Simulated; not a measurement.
# AlH: geometry and frequencies at several levels, part 1 of 2

Aim: geometry and frequencies at several levels, for AlH, with the cost of each level.

Method: the levels named in each step.

**Measured values to compare with.**

From a printed reference work, data compilation, original work of 1993, for the gas of AlH: rotational constant 6.39378 cm⁻¹.

How close the calculation comes is told below.

### Step 1. The structure to begin with

Bond lengths: Al1–H2 1.613 Å.

Structure file:

```xyz
2

Al    0.0000    0.0000    0.0000
H     0.0000    0.0000    1.6127
```

### Step 2. A rough first relaxation, PBE-D4/def2-SVP

This run stands in another session on the same molecule. It ended at:

```xyz
2

Al    0.0000    0.0000   -0.0362
H     0.0000    0.0000    1.6489
```

### Step 3. Relaxation, HF/STO-3G

Input file input.yaml:

```yaml
crystal:
  periodic: [false, false, false]
  atoms:
    - { symbol: Al, position_ang: [0.0, 0.0, -0.03615487] }
    - { symbol: H, position_ang: [0.0, 0.0, 1.64887487] }
basis:
  gaussian: { orbitals: STO-3G }
hamiltonian:
  xc: hf
relax:
  f_tol: 0.002
  max_steps: 150
```

Command:

```sh
$ dft run input.yaml --threads 1 --pin off --max-ram 2560MiB --backend cpu --events-out ev --progress --plain --runs-dir out
```

Output, cut to the lines that bear on the results:

```text
Warning: RAYON_NUM_THREADS=1 ignored (pool sized by the plan → 1); use --threads N
[...]
Functional definition: HF
[...]
114 factors; integrals over basis functions are off by at most 6.6e-6 eV
[...]
mean field -6516.94427341 eV, -239.4932847044 hartree, gradient 3.1e-5 eV, S^2 0.000000; 0 other end points of the search recorded, 0 dependent functions left out
[...]
reference -6516.94427341 eV, -239.4932847044 hartree; 7, 7 occupied and 3, 3 virtual orbitals, 114 factors
relax step   1: F+E_penalty+E_count = -6516.94427341 eV  Δ(F+E_penalty+E_count) = +0.000e0 eV  max|allowed force component| = 2.163e0 eV/Å  Δτ_max = 0.0000 Å  (17 SCF iters, accepted)
[...]
relax step   3: F+E_penalty+E_count = -6517.08954334 eV  Δ(F+E_penalty+E_count) = -8.004e-2 eV  max|allowed force component| = 4.493e-1 eV/Å  Δτ_max = 0.0327 Å  (15 SCF iters, accepted)
[...]
relax step   4: F+E_penalty+E_count = -6517.09421536 eV  Δ(F+E_penalty+E_count) = -4.672e-3 eV  max|allowed force component| = 1.517e-3 eV/Å  Δτ_max = 0.0106 Å  (16 SCF iters, accepted)
114 factors; integrals over basis functions are off by at most 1.1e-5 eV
[...]
mean field -6517.09421536 eV, -239.4987949693 hartree, gradient 3.4e-5 eV, S^2 0.000000; 1 other end points of the search recorded, 0 dependent functions left out
[...]
reference -6517.09421536 eV, -239.4987949693 hartree; 7, 7 occupied and 3, 3 virtual orbitals, 114 factors
Total energy: -6517.09421536 eV, -239.4987949693 hartree
Atom 0 at    -0.000000     0.000000     0.028449 Å, force    -0.000000    -0.000000     0.001517 eV/Å
Atom 1 at     0.000000    -0.000000     1.584271 Å, force     0.000000     0.000000    -0.001517 eV/Å
Dipole moment:    -0.000000     0.000000    -0.186815 e Å
```

It took 0.29 s on 1 thread of Arm Neoverse V1, shared host; peak memory 0.071 GiB.

The steps of the relaxation:

| step | E - E(step 1) (eV) | largest force component (eV/Å) |
| --- | --- | --- |
| 1 | 0.0000 | 2.1632 |
| 2 | -0.0652 | 2.0600 |
| 3 | -0.1453 | 0.4492 |
| 4 | -0.1499 | 0.0015 |

Step 1 is the start.

Before: Bond lengths: Al1–H2 1.685 Å.

After: Bond lengths: Al1–H2 1.556 Å.

### Step 4. Frequencies, HF/STO-3G

Input file input.yaml:

```yaml
crystal:
  periodic: [false, false, false]
  atoms:
    - { symbol: Al, position_ang: [0.0, 0.0, 0.02844923] }
    - { symbol: H, position_ang: [0.0, 0.0, 1.58427077] }
basis:
  gaussian: { orbitals: STO-3G }
hamiltonian:
  xc: hf
phonons: {}
```

Command:

```sh
$ dft run input.yaml --threads 1 --pin off --max-ram 2560MiB --backend cpu --events-out ev --progress --plain --runs-dir out
```

Output, cut to the lines that bear on the results:

```text
Warning: RAYON_NUM_THREADS=1 ignored (pool sized by the plan → 1); use --threads N
[...]
[... 1 set-up line as earlier in the session ...]
[...]
115 factors; integrals over basis functions are off by at most 3.9e-6 eV
[...]
mean field -6517.09422625 eV, -239.4987953696 hartree, gradient 1.3e-5 eV, S^2 0.000000; 0 other end points of the search recorded, 0 dependent functions left out
[...]
reference -6517.09422625 eV, -239.4987953696 hartree; 7, 7 occupied and 3, 3 virtual orbitals, 115 factors
[...]
115 factors; integrals over basis functions are off by at most 3.9e-6 eV
[...]
mean field -6517.09422625 eV, -239.4987953695 hartree, gradient 9.6e-7 eV, S^2 0.000000; 0 other end points of the search recorded, 0 dependent functions left out
[...]
reference -6517.09422625 eV, -239.4987953695 hartree; 7, 7 occupied and 3, 3 virtual orbitals, 115 factors
[...]
115 factors; integrals over basis functions are off by at most 3.9e-6 eV
[...]
115 factors; integrals over basis functions are off by at most 3.8e-6 eV
mean field -6517.09415813 eV, -239.4987928660 hartree, gradient 4.8e-6 eV, S^2 0.000000; 0 other end points of the search recorded, 0 dependent functions left out
[...]
reference -6517.09415813 eV, -239.4987928660 hartree; 7, 7 occupied and 3, 3 virtual orbitals, 115 factors
[...]
115 factors; integrals over basis functions are off by at most 3.9e-6 eV
mean field -6517.09416558 eV, -239.4987931400 hartree, gradient 3.5e-7 eV, S^2 0.000000; 0 other end points of the search recorded, 0 dependent functions left out
[...]
reference -6517.09416558 eV, -239.4987931400 hartree; 7, 7 occupied and 3, 3 virtual orbitals, 115 factors
Total energy: -6517.09422625 eV, -239.4987953696 hartree
Atom 0 at     0.000000     0.000000     0.028449 Å, force    -0.000000    -0.000000     0.001562 eV/Å
Atom 1 at     0.000000     0.000000     1.584271 Å, force     0.000000     0.000000    -0.001562 eV/Å
Dipole moment:     0.000000    -0.000000    -0.186816 e Å
Vibrations: 2401.48 cm⁻¹, zero-point energy 0.148873 eV
```

Run time: 0.38 s. Hardware: 1 thread of Arm Neoverse V1, shared host; peak memory 0.063 GiB.

Harmonic frequencies (cm⁻¹; negative: imaginary): 2401.

### Step 5. Relaxation, HF/6-31G*

Input file input.yaml:

```yaml
crystal:
  periodic: [false, false, false]
  atoms:
    - { symbol: Al, position_ang: [0.0, 0.0, -0.03615487] }
    - { symbol: H, position_ang: [0.0, 0.0, 1.64887487] }
basis:
  gaussian: { orbitals: "6-31G*" }
hamiltonian:
  xc: hf
relax:
  f_tol: 0.002
  max_steps: 150
```

Command:

```sh
$ dft run input.yaml --threads 1 --pin off --max-ram 2560MiB --backend cpu --events-out ev --progress --plain --runs-dir out
```

Output, cut to the lines that bear on the results:

```text
Warning: RAYON_NUM_THREADS=1 ignored (pool sized by the plan → 1); use --threads N
[...]
[... 1 set-up line as earlier in the session ...]
[...]
204 factors; integrals over basis functions are off by at most 7.3e-4 eV
[...]
mean field -6597.06712447 eV, -242.4377451714 hartree, gradient 2.7e-5 eV, S^2 0.000000; 0 other end points of the search recorded, 0 dependent functions left out
[...]
reference -6597.06712447 eV, -242.4377451714 hartree; 7, 7 occupied and 14, 14 virtual orbitals, 204 factors
relax step   1: F+E_penalty+E_count = -6597.06712447 eV  Δ(F+E_penalty+E_count) = +0.000e0 eV  max|allowed force component| = 3.444e-1 eV/Å  Δτ_max = 0.0000 Å  (21 SCF iters, accepted)
[...]
relax step   2: F+E_penalty+E_count = -6597.07287837 eV  Δ(F+E_penalty+E_count) = -5.754e-3 eV  max|allowed force component| = 1.739e-2 eV/Å  Δτ_max = 0.0172 Å  (18 SCF iters, accepted)
[...]
relax step   3: F+E_penalty+E_count = -6597.07289181 eV  Δ(F+E_penalty+E_count) = -1.344e-5 eV  max|allowed force component| = 2.337e-4 eV/Å  Δτ_max = 0.0008 Å  (13 SCF iters, accepted)
204 factors; integrals over basis functions are off by at most 7.0e-4 eV
[...]
mean field -6597.07289181 eV, -242.4379571174 hartree, gradient 4.6e-5 eV, S^2 0.000000; 1 other end points of the search recorded, 0 dependent functions left out
[...]
reference -6597.07289181 eV, -242.4379571174 hartree; 7, 7 occupied and 14, 14 virtual orbitals, 204 factors
Total energy: -6597.07289181 eV, -242.4379571174 hartree
Atom 0 at     0.000000     0.000000    -0.019753 Å, force    -0.000000    -0.000000    -0.000234 eV/Å
Atom 1 at    -0.000000    -0.000000     1.632473 Å, force     0.000000     0.000000     0.000234 eV/Å
Dipole moment:     0.000000     0.000000     0.095209 e Å
```

It took 0.47 s on 1 thread of Arm Neoverse V1, shared host; peak memory 0.073 GiB.

Step by step:

| step | E - E(step 1) (eV) | largest force component (eV/Å) |
| --- | --- | --- |
| 1 | 0.0000 | 0.3444 |
| 2 | -0.0058 | 0.0174 |
| 3 | -0.0058 | 0.0002 |

Step 1 is the start.

Before: Bond lengths: Al1–H2 1.685 Å.

After: Bond lengths: Al1–H2 1.652 Å.

### Step 6. Frequencies, HF/6-31G*

Input file input.yaml:

```yaml
crystal:
  periodic: [false, false, false]
  atoms:
    - { symbol: Al, position_ang: [0.0, 0.0, -0.01975322] }
    - { symbol: H, position_ang: [0.0, 0.0, 1.63247322] }
basis:
  gaussian: { orbitals: "6-31G*" }
hamiltonian:
  xc: hf
phonons: {}
```

Command:

```sh
$ dft run input.yaml --threads 1 --pin off --max-ram 2560MiB --backend cpu --events-out ev --progress --plain --runs-dir out
```

Output, cut to the lines that bear on the results:

```text
Warning: RAYON_NUM_THREADS=1 ignored (pool sized by the plan → 1); use --threads N
[...]
[... 1 set-up line as earlier in the session ...]
[...]
202 factors; integrals over basis functions are off by at most 7.1e-4 eV
[...]
mean field -6597.07289180 eV, -242.4379571169 hartree, gradient 2.5e-5 eV, S^2 0.000000; 0 other end points of the search recorded, 0 dependent functions left out
[...]
reference -6597.07289180 eV, -242.4379571169 hartree; 7, 7 occupied and 14, 14 virtual orbitals, 202 factors
[...]
202 factors; integrals over basis functions are off by at most 7.1e-4 eV
[...]
mean field -6597.07289180 eV, -242.4379571170 hartree, gradient 4.1e-7 eV, S^2 0.000000; 0 other end points of the search recorded, 0 dependent functions left out
[...]
reference -6597.07289180 eV, -242.4379571170 hartree; 7, 7 occupied and 14, 14 virtual orbitals, 202 factors
[...]
202 factors; integrals over basis functions are off by at most 7.1e-4 eV
[...]
202 factors; integrals over basis functions are off by at most 7.1e-4 eV
mean field -6597.07285748 eV, -242.4379558558 hartree, gradient 2.0e-6 eV, S^2 0.000000; 0 other end points of the search recorded, 0 dependent functions left out
[...]
reference -6597.07285748 eV, -242.4379558558 hartree; 7, 7 occupied and 14, 14 virtual orbitals, 202 factors
[...]
202 factors; integrals over basis functions are off by at most 7.1e-4 eV
mean field -6597.07285610 eV, -242.4379558052 hartree, gradient 1.8e-6 eV, S^2 0.000000; 0 other end points of the search recorded, 0 dependent functions left out
[...]
reference -6597.07285610 eV, -242.4379558052 hartree; 7, 7 occupied and 14, 14 virtual orbitals, 202 factors
Total energy: -6597.07289180 eV, -242.4379571169 hartree
Atom 0 at     0.000000     0.000000    -0.019753 Å, force     0.000000    -0.000000    -0.000228 eV/Å
Atom 1 at     0.000000     0.000000     1.632473 Å, force    -0.000000     0.000000     0.000228 eV/Å
Dipole moment:    -0.000000     0.000000     0.095212 e Å
Vibrations: 1770.54 cm⁻¹, zero-point energy 0.109759 eV
```

It took 1.1 s on 1 thread of Arm Neoverse V1, shared host; peak memory 0.064 GiB.

Harmonic frequencies (cm⁻¹; negative: imaginary): 1771.

### Step 7. Relaxation, LDA/def2-SVP

Input file input.yaml:

```yaml
crystal:
  periodic: [false, false, false]
  atoms:
    - { symbol: Al, position_ang: [0.0, 0.0, -0.03615487] }
    - { symbol: H, position_ang: [0.0, 0.0, 1.64887487] }
basis:
  gaussian: { orbitals: def2-SVP }
hamiltonian:
  xc: lda
relax:
  f_tol: 0.002
  max_steps: 150
```

Command:

```sh
$ dft run input.yaml --threads 1 --pin off --max-ram 2560MiB --backend cpu --events-out ev --progress --plain --runs-dir out
```

Output, cut to the lines that bear on the results:

```text
Warning: RAYON_NUM_THREADS=1 ignored (pool sized by the plan → 1); use --threads N
[...]
Functional definition: SPW92
[...]
251 factors; their error is unknown
[...]
mean field -6580.24098778 eV, -241.8193960533 hartree, gradient 1.6e-5 eV, S^2 0.000000; 0 other end points of the search recorded, 0 dependent functions left out
[...]
reference -6580.24101325 eV, -241.8193969894 hartree; 7, 7 occupied and 16, 16 virtual orbitals, 251 factors
relax step   1: F+E_penalty+E_count = -6580.24098778 eV  Δ(F+E_penalty+E_count) = +0.000e0 eV  max|allowed force component| = 1.848e-2 eV/Å  Δτ_max = 0.0000 Å  (20 SCF iters, accepted)
[...]
relax step   2: F+E_penalty+E_count = -6580.24100646 eV  Δ(F+E_penalty+E_count) = -1.868e-5 eV  max|allowed force component| = 1.815e-3 eV/Å  Δτ_max = 0.0009 Å  (15 SCF iters, accepted)
251 factors; their error is unknown
[...]
mean field -6580.24100646 eV, -241.8193967397 hartree, gradient 5.9e-5 eV, S^2 0.000000; 1 other end points of the search recorded, 0 dependent functions left out
[...]
reference -6580.24103193 eV, -241.8193976757 hartree; 7, 7 occupied and 16, 16 virtual orbitals, 251 factors
Total energy: -6580.24103193 eV, -241.8193976757 hartree
Atom 0 at     0.000000    -0.000000    -0.037076 Å, force    -0.000000     0.000000    -0.001815 eV/Å
Atom 1 at    -0.000000     0.000000     1.649796 Å, force     0.000000    -0.000000     0.001815 eV/Å
Dipole moment:    -0.000000    -0.000000    -0.000244 e Å
```

Wall time 0.48 s (1 thread of Arm Neoverse V1, shared host); peak memory 0.076 GiB.

Relaxation path:

| step | E - E(step 1) (eV) | largest force component (eV/Å) |
| --- | --- | --- |
| 1 | 0.0000 | 0.0185 |
| 2 | 0.0000 | 0.0018 |

Step 1 is the start.

Before: Bond lengths: Al1–H2 1.685 Å.

After: Bond lengths: Al1–H2 1.687 Å.

(Continued in part 2 of 2.)
